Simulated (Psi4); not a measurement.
# SiH3Br (SMILES [SiH3]Br): wB97X/def2-TZVP

Aim: the vertical ionisation energy of SiH3Br at wB97X/def2-TZVP, from 2 runs. 

The calculation is run with Psi4 1.11.

1 further run of the same task is left out (set aside as unsound or not needed).

**What is known from experiment.**

All values here refer to gaseous SiH₃Br and are taken from reference compilations.

Microwave spectroscopy gives the Si–Br bond length. One compilation lists 2.210 Å [4]; another lists 2.209 Å [3], an old value that is labelled as an equilibrium length but is probably an effective one. An effective length includes zero-point motion and would normally exceed the minimum-energy distance by a few thousandths of an ångström, more than the difference between the two entries.

Four of the molecule's six fundamentals, all from vibrational spectroscopy, are given here. The two Si–H stretches nearly coincide, with the symmetric ν₁ (a₁) at 2200 cm⁻¹ and the degenerate ν₄ (e) at 2196 cm⁻¹ [2]. The symmetric SiH₃ deformation ν₂ (a₁) lies at 930 cm⁻¹, and the Si–Br stretch ν₃ (a₁) at 430 cm⁻¹ [2]. These are observed transitions, not harmonic frequencies. Anharmonicity matters most for the Si–H stretches, whose harmonic wavenumbers lie higher by roughly 80 cm⁻¹, far more than the separation of ν₁ and ν₄.

Gas-phase measurement of the electric dipole moment gives a total of 1.33 ± 0.03 D [1].

Photoelectron spectroscopy of the gas gives a Si 2p binding energy of 108.0 eV [5], quoted as one energy for the 2p level as a whole.

Sources

[1] a printed reference work, on gas-phase electric dipole moments of inorganic molecules
[2] a printed reference work, on vibrational frequencies of small polyatomic molecules
[3] a printed reference work, on microwave rotational spectra and molecular bond lengths
[4] a printed reference work, on gas-phase molecular structures of inorganic molecules
[5] a printed reference work, on core-level binding energies from photoelectron spectroscopy

The runs below aren't set against these values.

### 1 The structure to begin with

SiH3Br has 5 atoms, charge 0, and is taken as a singlet. SMILES: `[SiH3]Br`. The shape is that of a PBE0-D4/def2-TZVP optimisation.

Bond lengths: Si1–Br2 2.219 Å, Si1–H3 1.481 Å, Si1–H4 1.481 Å, Si1–H5 1.481 Å. Angles: Br2–Si1–H3 108.4°, Br2–Si1–H4 108.4°, Br2–Si1–H5 108.4°, H3–Si1–H4 110.5°, H3–Si1–H5 110.5°, H4–Si1–H5 110.5°.

### 2 Energy and forces at wB97X/def2-TZVP

input.json reads:

```json
{
 "schema_name": "qcschema_input",
 "schema_version": 1,
 "molecule": {
  "schema_name": "qcschema_molecule",
  "schema_version": 2,
  "symbols": ["Si", "Br", "H", "H", "H"],
  "geometry": [-0.27858343, 0.10601364, -0.08167396, 3.5017003, -1.33250258, 1.02659372, -2.01170795, -0.1987425, 2.09353309, -1.18211818, -1.3820512, -2.27196103, -0.02930965, 2.80730154, -0.76649181],
  "molecular_charge": 0,
  "molecular_multiplicity": 1,
  "fix_symmetry": "c1",
  "fix_com": true,
  "fix_orientation": true
 },
 "driver": "gradient",
 "model": {
  "method": "wb97x",
  "basis": "def2-TZVP"
 },
 "keywords": {
  "reference": "rks",
  "puream": true,
  "e_convergence": 1e-09,
  "d_convergence": 1e-08,
  "scf_type": "pk",
  "dft_radial_points": 99,
  "dft_spherical_points": 590,
  "scf_properties": ["DIPOLE", "WIBERG_LOWDIN_INDICES", "QUADRUPOLE"]
 }
}
```

The run is started by

```sh
$ psi4 --qcschema input.json -n 1 --memory 2200MB
```

stdout:

```text
[...]
  Running in c1 symmetry.
[...]
  Nuclear repulsion =  150.830234156894988
[...]
  Multiplicity = 1
[...]
  Nalpha       = 26
  Nbeta        = 26
[...]
    Number of basis functions: 103
[...]
   @RKS iter   1: -2865.22980794085197   -1.52666e+00   1.40692e-02 ADIIS/DIIS
[...]
   @RKS iter  10: -2865.52057734678965    5.45697e-12   6.40332e-09 DIIS
[...]
    Orbital Energies [Eh]
    ---------------------
    Doubly Occupied:
       1A   -482.627885     2A    -66.154301     3A    -62.506160
       4A    -56.321851     5A    -56.319529     6A    -56.319529
       7A     -8.785890     8A     -6.616212     9A     -6.608853
      10A     -6.608853    11A     -5.414107    12A     -3.771718
      13A     -3.768078    14A     -3.768078    15A     -2.741211
      16A     -2.739073    17A     -2.739073    18A     -2.733284
      19A     -2.733284    20A     -0.907328    21A     -0.671316
      22A     -0.485925    23A     -0.485923    24A     -0.469347
      25A     -0.397896    26A     -0.397896
[...]
  @RKS Final Energy: -2865.52057734678965
   => Energetics <=
    Nuclear Repulsion Energy =            150.8302341568949885
    One-Electron Energy =               -4286.0365723642335070
    Two-Electron Energy =                1358.4876310992513027
    DFT Exchange-Correlation Energy =     -88.8018702387024916
    Empirical Dispersion Energy =           0.0000000000000000
    VV10 Nonlocal Energy =                  0.0000000000000000
    Total Energy =                      -2865.5205773467896506
[...]
 Multipole Moments:
 ------------------------------------------------------------------------------------
     Multipole            Electronic (a.u.)      Nuclear  (a.u.)        Total (a.u.)
 ------------------------------------------------------------------------------------
 L = 1.  Multiply by 2.5417464519 to convert [e a0] to [Debye]
 Dipole X            :       -115.9151684          115.4362067           -0.4789617
 Dipole Y            :         44.1091541          -43.9268915            0.1822626
 Dipole Z            :        -33.9828474           33.8424250           -0.1404223
 Magnitude           :                                                    0.5313590
 L = 2.  Multiply by 1.3450342976 to convert [e a0^2] to [Debye ang]
 Quadrupole XX       :       -461.4029657          435.6984282          -25.7045375
 Quadrupole XY       :        161.9798615         -161.7730563            0.2068052
[...]
  -Total Gradient:
     Atom            X                  Y                   Z
    ------   -----------------  -----------------  -----------------
       1        0.000629400726    -0.000237329357     0.000180740732
       2        0.001017648023    -0.000387232109     0.000297994685
       3       -0.001119802604    -0.000169102907     0.001328438559
       4       -0.000606682518    -0.000899451817    -0.001365500994
       5        0.000104501525     0.001685223943    -0.000436537268
[...]
```

The result, in JSON:

```text
{
 "driver": "gradient",
 "model": {
  "method": "wb97x",
  "basis": "def2-TZVP"
 },
 "success": true,
 "return_result": [0.0006294007260310222, -0.0002373293573681729, 0.00018074073241522264, 0.001017648022993617, -0.0003872321087589545, 0.0002979946851845855, -0.0011198026039223319, -0.0001691029066390095, 0.0013284385585320135, -0.0006066825181021487, -0.0008994518170534344, -0.0013655009943942392, 0.0001045015245329517, 0.0016852239430965449, -0.00043653726835975876],
 "properties": {
  "calcinfo_nbasis": 103,
  "calcinfo_nmo": 103,
  "calcinfo_nalpha": 26,
  "calcinfo_nbeta": 26,
  "calcinfo_natom": 5,
  "nuclear_repulsion_energy": 150.830234156895,
  "return_energy": -2865.5205773467897,
  "return_gradient": [0.0006294007260310222, -0.0002373293573681729, 0.00018074073241522264, 0.001017648022993617, -0.0003872321087589545, 0.0002979946851845855, -0.0011198026039223319, -0.0001691029066390095, 0.0013284385585320135, -0.0006066825181021487, -0.0008994518170534344, -0.0013655009943942392, 0.0001045015245329517, 0.0016852239430965449, -0.00043653726835975876],
  "scf_one_electron_energy": -4286.0365723642335,
  "scf_two_electron_energy": 1358.4876310992513,
  "scf_xc_energy": -88.80187023870249,
  "scf_dipole_moment": [-0.4789617193118971, 0.18226260034593622, -0.14042234588387714],
  "scf_total_energy": -2865.5205773467897,
  "scf_total_gradient": [0.0006294007260310222, -0.0002373293573681729, 0.00018074073241522264, 0.001017648022993617, -0.0003872321087589545, 0.0002979946851845855, -0.0011198026039223319, -0.0001691029066390095, 0.0013284385585320135, -0.0006066825181021487, -0.0008994518170534344, -0.0013655009943942392, 0.0001045015245329517, 0.0016852239430965449, -0.00043653726835975876],
  "scf_iterations": 10
 }
}
```

Wall time 17 s (1 thread of AMD EPYC 9R45 (Zen 5), shared host); peak memory 1.2 GiB.

### 3 The doublet cation at the same level

input.inp reads:

```
memory 2200 MB

molecule mol {
  1 2
  Si
  Br 1 r2
  H 1 r3 2 a3
  H 1 r4 3 a4 2 d4
  H 1 r5 4 a5 3 d5

  r2 = 2.219274
  r3 = 1.480573
  a3 = 108.39399
  r4 = 1.480568
  a4 = 110.52685
  d4 = 118.65793
  r5 = 1.480568
  a5 = 110.52754
  d5 = -122.68346
  symmetry c1
  no_reorient
  no_com
}

set {
  reference uks
  puream true
  e_convergence 1e-09
  d_convergence 1e-08
  scf_type pk
  dft_radial_points 99
  dft_spherical_points 590
  maxiter 100
}

E, wfn = gradient("wb97x/def2-TZVP", return_wfn=True)
print_variables()
```

The run is started by

```sh
$ psi4 -n 1 input.inp input.out
```

input.out:

```text
[...]
  Running in c1 symmetry.
[...]
  Nuclear repulsion =  150.830256526786201
[...]
  Multiplicity = 2
[...]
  Nalpha       = 26
  Nbeta        = 25
[...]
    Number of basis functions: 103
[...]
   @UKS iter   1: -2864.86817150709567   -1.16502e+00   1.33336e-02 ADIIS/DIIS
[...]
   @UKS iter  16: -2865.11763903993733   -2.72848e-11   9.25171e-09 DIIS
[...]
   @S^2 Observed:                7.558095168E-01
[...]
    Orbital Energies [Eh]
    ---------------------
    Alpha Occupied:
       1A   -482.962884     2A    -66.374064     3A    -62.838583
       4A    -56.657660     5A    -56.652576     6A    -56.650324
       7A     -9.117239     8A     -6.953439     9A     -6.940984
      10A     -6.933804    11A     -5.635975    12A     -3.994992
      13A     -3.989437    14A     -3.988273    15A     -3.076627
      16A     -3.074953    17A     -3.069267    18A     -3.060506
      19A     -3.059957    20A     -1.225634    21A     -0.903751
      22A     -0.759222    23A     -0.740689    24A     -0.723334
      25A     -0.680334    26A     -0.657479
    Alpha Virtual:
[...]
  @UKS Final Energy: -2865.11763903993733
   => Energetics <=
    Nuclear Repulsion Energy =            150.8302565267862008
    One-Electron Energy =               -4270.9308843464223173
    Two-Electron Energy =                1343.6372485870138007
    DFT Exchange-Correlation Energy =     -88.6542598073147445
    Empirical Dispersion Energy =           0.0000000000000000
    VV10 Nonlocal Energy =                  0.0000000000000000
    Total Energy =                      -2865.1176390399373304
[...]
 Multipole Moments:
 ------------------------------------------------------------------------------------
     Multipole            Electronic (a.u.)      Nuclear  (a.u.)        Total (a.u.)
 ------------------------------------------------------------------------------------
 L = 1.  Multiply by 2.5417464519 to convert [e a0] to [Debye]
 Dipole X            :          0.0166724           -0.0000014            0.0166710
 Dipole Y            :          0.0845742            0.0000071            0.0845813
 Dipole Z            :         10.2599080          -11.1759563           -0.9160482
 Magnitude           :                                                    0.9200958
[...]
  -Total Gradient:
     Atom            X                  Y                   Z
    ------   -----------------  -----------------  -----------------
       1        0.002878371306     0.014608152985     0.045617494153
       2       -0.000683499927    -0.003454193102    -0.018699229600
       3       -0.000594026614    -0.006189646062    -0.010154046935
       4        0.000231307144    -0.002575516303    -0.008188288506
       5       -0.001825086277    -0.002342064517    -0.008594698105
[...]
```

It took 27 s on 1 thread of AMD EPYC 9R45 (Zen 5), shared host; peak memory 1.2 GiB.

### 4 Summary of results

Level: wB97X/def2-TZVP.

| quantity | value |
| --- | --- |
| singlet SiH3Br: total energy | -2865.52058 Eh |
| singlet SiH3Br: dipole moment | 1.35 D |
| singlet SiH3Br: HOMO energy | -10.83 eV |
| singlet SiH3Br: LUMO energy | 1.73 eV |
| singlet SiH3Br: HOMO–LUMO gap | 12.56 eV |
| singlet SiH3Br: largest force on an atom | 0.090 eV/Å |
| doublet cation: total energy | -2865.11764 Eh |
| doublet cation: HOMO energy (highest over α and β) | -17.64 eV |
| doublet cation: LUMO energy (lowest over α and β) | -11.21 eV |
| doublet cation: ⟨S²⟩ | 0.756 |
| doublet cation: largest force on an atom | 2.468 eV/Å |
| vertical ionisation energy (to the doublet cation) | 10.965 eV |

In words: The vertical ionisation energy comes to 10.96 eV (253 kcal/mol). The negative HOMO energy of the first species, 10.83 eV, lies 0.14 eV below that difference.
